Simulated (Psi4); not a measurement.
# TDA-BHLYP/def2-SVP (save jk yes, sweep point 4) run of AsH3 (arsine)

We compute the vertical excitations of AsH3 (arsine). 

Program for the calculation: Psi4 1.11.

3 further runs of the same task are left out: 3 set aside as unsound or not needed. Runs told in other sessions of the task aren't counted.

**What is known from experiment.**

The values below, all compiled in reference works, refer to gaseous AsH₃ unless AsD₃ is named. The equilibrium As–H distance from microwave and infrared spectroscopy is 1.511 Å, with an equilibrium H–As–H angle of 92.1° [7]; this geometry is the direct counterpart of an optimised structure. Other compiled distances are 152 pm [6] and 1.5192 ± 0.002 Å, the latter being the lower end of a reported range [5]. Other values for the angle are 91.8° [8] and 91.6° [9]. A rotational constant of 3.723 cm⁻¹ is also listed [15], but it is an old value and lies below the usual B₀, near 3.75 cm⁻¹. The dipole moment is given as 0.22 D [13], which agrees with the usual value, and as 0.20 D [14], which is slightly low. The ⁷⁵As quadrupole coupling constant e²Qq is −160.1 ± 0.4 MHz in AsH₃ and −165.9 ± 0.4 MHz in AsD₃ [13]. Both are old values, and later work on AsH₃ gives a magnitude larger by roughly 2 to 3 MHz, well outside the quoted uncertainty.

The fundamentals of AsH₃ are listed as ν₁ = 2116, ν₂ = 905, ν₃ = 2123 and ν₄ = 1003 cm⁻¹ [13]. A second set, from infrared and Raman spectra of the gas, has ν₁ = 2122, ν₂ = 906 and ν₄ = 1005 cm⁻¹ [12]. For ν₁ the lower value is the closer to modern work, while both values of ν₄ are a few cm⁻¹ too high. For AsD₃ the fundamentals are ν₁ = 1523, ν₂ = 660, ν₃ = 1529 and ν₄ = 714 cm⁻¹ [13]. Anharmonicity matters most for the stretches: harmonic frequencies should lie above the observed ones by roughly 90 cm⁻¹ in AsH₃ and by about half as much in AsD₃. Ultraviolet photoelectron spectroscopy gives two sets of energies for ionisation from the 2a₁ orbital, which leaves the ion in its ²A₁ state. The adiabatic values are 9.89 ± 0.01 and 10.06 ± 0.03 eV, and the vertical ones 10.51 ± 0.01 and 10.58 ± 0.02 eV [11]. The adiabatic pair thus differs by 0.17 eV, far more than the stated uncertainties. For the ²E ion state the adiabatic and vertical energies are 11.9 ± 0.1 and 12.9 ± 0.1 eV [11]. The ultraviolet absorption of the neutral molecule has a maximum at 183 nm [10]. The enthalpy of formation from the elements at 298 K is 15.88 kcal/mol [1], also given as 15.9 kcal/mol [2]; at 0 K it is 17.70 kcal/mol [3]. The standard molar entropy at 298.15 K is 222.78 J/(mol K) [4]. The dissociation energy of the H₂As–H bond is listed as 319.2 kJ/mol [10], which is best read as a bond enthalpy near room temperature. A static well depth would be higher by roughly 20 kJ/mol, mainly because zero-point energy is lost when the bond breaks.

Sources

[1] a printed reference work, on standard thermochemical properties of inorganic compounds
[2] a printed reference work, on standard thermodynamic properties of elements and inorganic compounds
[3] a printed reference work, on standard thermochemical data for arsenic and barium compounds
[4] a printed reference work, on thermodynamic functions of common elements and compounds
[5] a printed reference work, on bonding and structure of organoarsenic and organoantimony compounds
[6] a printed reference work, on bonding and hybridisation in main-group hydrides
[7] a printed reference work, on gas-phase structures of small inorganic molecules
[8] a printed reference work, on bond lengths and angles of gas-phase molecules
[9] a printed reference work, on XH stretching frequencies of simple hydrides
[10] a printed reference work, on structure and properties of AH3 type molecules
[11] a printed reference work, on ultraviolet photoelectron ionization energies of small molecules
[12] a printed reference work, on spectroscopy and analysis of organoarsenic and related compounds
[13] a printed reference work, on properties of arsenic, antimony and bismuth trihydrides
[14] a printed reference work, on dipole moments and liquid properties of inorganic substances
[15] a printed reference work, on rotational constants and geometries of four-atomic molecules

This is context; the session makes no direct comparison.

## Step 1: The system as given

AsH3 has 4 atoms, charge 0, and is taken as a singlet. SMILES: `[AsH3]`. The shape is that of a PBE0-D4/def2-TZVP optimisation.

Bond lengths: As1–H2 1.522 Å, As1–H3 1.522 Å, As1–H4 1.522 Å. Angles: H2–As1–H3 92.0°, H2–As1–H4 92.0°, H3–As1–H4 92.0°.

## Step 2: The vertical excitations at TDA-BHLYP/def2-SVP (save jk yes, sweep point 4)

Contents of job.py:

```python
import psi4

psi4.set_memory(1600000000)
psi4.set_num_threads(1)
psi4.core.set_output_file('run.log', False)

molecule = psi4.geometry("""
0 1
As    -0.40780290     0.92143046    -0.65384524
H      0.66121517     1.19109438     2.00197586
H     -2.01822750    -1.33320178     0.11546227
H      1.76481523    -0.77951203    -1.46359288
units bohr
symmetry c1
""")

psi4.set_options(dict(basis='def2-SVP', puream=True, scf_type='pk', dft_radial_points=50, dft_spherical_points=194, save_jk=True))

from psi4.driver.procrouting.response.scf_response import tdscf_excitations
energy_value, wavefunction = psi4.energy('BHHLYP', return_wfn=True)
states = tdscf_excitations(wavefunction, states=4, tda=True)
for k, s in enumerate(states, 1):
    print(f"root {k}: {s['EXCITATION ENERGY'] * 27.211386:.4f} eV  f = {s['OSCILLATOR STRENGTH (LEN)']:.4f}  {s['SYMMETRY']}")
print(f'total energy {energy_value:.8f} hartree = {energy_value * 27.211386:.5f} eV')
for k, v in sorted(psi4.core.scalar_variables().items()):
    print(f'{k:45s} {v:18.10f}')
```

Launch:

```bash
$ python job.py
```

run.log:

```text
[...]
  Running in c1 symmetry.
[...]
  Nuclear repulsion =   35.153177912119610
[...]
  Multiplicity = 1
[...]
  Nalpha       = 18
  Nbeta        = 18
[...]
    Number of basis functions: 47
[...]
   @RKS iter   1: -2236.32404867534433   -2.38109e+00   4.61963e-02 ADIIS/DIIS
[...]
   @RKS iter   7: -2237.36333734110667   -5.10695e-08   9.17660e-07 DIIS
[...]
    Orbital Energies [Eh]
    ---------------------
    Doubly Occupied:
       1A   -428.381241     2A    -54.755428     3A    -48.888925
       4A    -48.888925     5A    -48.887843     6A     -7.385234
       7A     -5.368949     8A     -5.368949     9A     -5.364395
      10A     -1.823783    11A     -1.823782    12A     -1.819811
      13A     -1.819810    14A     -1.817272    15A     -0.717233
      16A     -0.420840    17A     -0.420836    18A     -0.322362
[...]
  @RKS Final Energy: -2237.36333734110667
   => Energetics <=
    Nuclear Repulsion Energy =             35.1531779121196095
    One-Electron Energy =               -3186.1597152167905733
    Two-Electron Energy =                 956.5823053827992908
    DFT Exchange-Correlation Energy =     -42.9391054192345720
    Empirical Dispersion Energy =           0.0000000000000000
    VV10 Nonlocal Energy =                  0.0000000000000000
    Total Energy =                      -2237.3633373411062166
[...]
 Multipole Moments:
 ------------------------------------------------------------------------------------
     Multipole            Electronic (a.u.)      Nuclear  (a.u.)        Total (a.u.)
 ------------------------------------------------------------------------------------
 L = 1.  Multiply by 2.5417464519 to convert [e a0] to [Debye]
 Dipole X            :         -0.8173465            0.8719188            0.0545723
 Dipole Y            :          1.8468270           -1.9702011           -0.1233741
 Dipole Z            :         -1.3104316            1.3979791            0.0875475
 Magnitude           :                                                    0.1608225
[...]
**********                               WARNING                                **********
**********       The names of excited state variables changed between 1.5       **********
[...]
**********                               WARNING                                **********
**********  Length-gauge rotatory strengths are **NOT** gauge-origin invariant  **********
[...]
                                    Excitation Energy         Total Energy        Oscillator Strength             Rotatory Strength
[...]
Excited State    1 (1 A):   0.28453 au   160.14 nm f = 0.1395
[...]
Excited State    2 (1 A):   0.28453 au   160.13 nm f = 0.1395
[...]
Excited State    3 (1 A):   0.30970 au   147.12 nm f = 0.1512
[...]
Excited State    4 (1 A):   0.35425 au   128.62 nm f = 0.0000
[...]
**********                               WARNING                                **********
**********       The names of excited state variables changed between 1.5       **********
[...]
```

Standard output:

```text
root 1: 7.7424 eV  f = 0.1395  A
root 2: 7.7425 eV  f = 0.1395  A
root 3: 8.4274 eV  f = 0.1512  A
root 4: 9.6396 eV  f = 0.0000  A
total energy -2237.36333734 hartree = -60881.75739 eV
CURRENT ENERGY                                  -2237.3633373411
CURRENT REFERENCE ENERGY                        -2237.3633373411
DD SOLVATION ENERGY                                 0.0000000000
DFT FUNCTIONAL TOTAL ENERGY                     -2237.3633373411
DFT TOTAL ENERGY                                -2237.3633373411
DFT VV10 ENERGY                                     0.0000000000
DFT XC ENERGY                                     -42.9391054192
GRID ELECTRONS ALPHA                               17.9999837586
GRID ELECTRONS BETA                                17.9999837586
GRID ELECTRONS TOTAL                               35.9999675173
NUCLEAR REPULSION ENERGY                           35.1531779121
ONE-ELECTRON ENERGY                             -3186.1597152168
PCM POLARIZATION ENERGY                             0.0000000000
PE ENERGY                                           0.0000000000
SCF ITERATION ENERGY                            -2237.3633373411
SCF ITERATIONS                                      7.0000000000
SCF TOTAL ENERGY                                -2237.3633373411
TWO-ELECTRON ENERGY                               956.5823053828
XC GRID RADIAL POINTS                              50.0000000000
XC GRID SPHERICAL POINTS                          194.0000000000
XC GRID TOTAL POINTS                            37764.0000000000
```

It took 4.8 s on 1 thread of Intel Xeon Platinum 8259CL at 2.50GHz (Skylake/Cascade Lake), shared host; peak memory 0.26 GiB.

The roots found:

| excited state | energy (eV) | strength | label |
| --- | --- | --- | --- |
| 1 | 7.742 | 0.1395 | A 1 |
| 2 | 7.743 | 0.1395 | A 1 |
| 3 | 8.427 | 0.1512 | A 1 |
| 4 | 9.640 | 0.0000 | A 1 |

## Step 3: What came out

Level: TDA-BHLYP/def2-SVP (save jk yes, sweep point 4).

```
                                quantity           value
       ground-state or mean-field energy  -2237.36334 Eh
 dipole moment (BHLYP Kohn–Sham density)          0.41 D
  HOMO energy (BHLYP Kohn–Sham orbitals)        -8.77 eV
  LUMO energy (BHLYP Kohn–Sham orbitals)         1.79 eV
HOMO–LUMO gap (BHLYP Kohn–Sham orbitals)        10.56 eV
                lowest excitation energy         7.74 eV
```

**Reading.** The brightest of the 4 transitions from the ground state lies at 7.74 eV (160 nm, f = 0.279, degenerate roots summed). The basis has no diffuse functions, so Rydberg states are missing or pushed up, and the true lowest state may lie lower. Roots above 8.8 eV lie over the negative of the HOMO energy, where those of Rydberg kind are poorly described; valence roots are less touched.
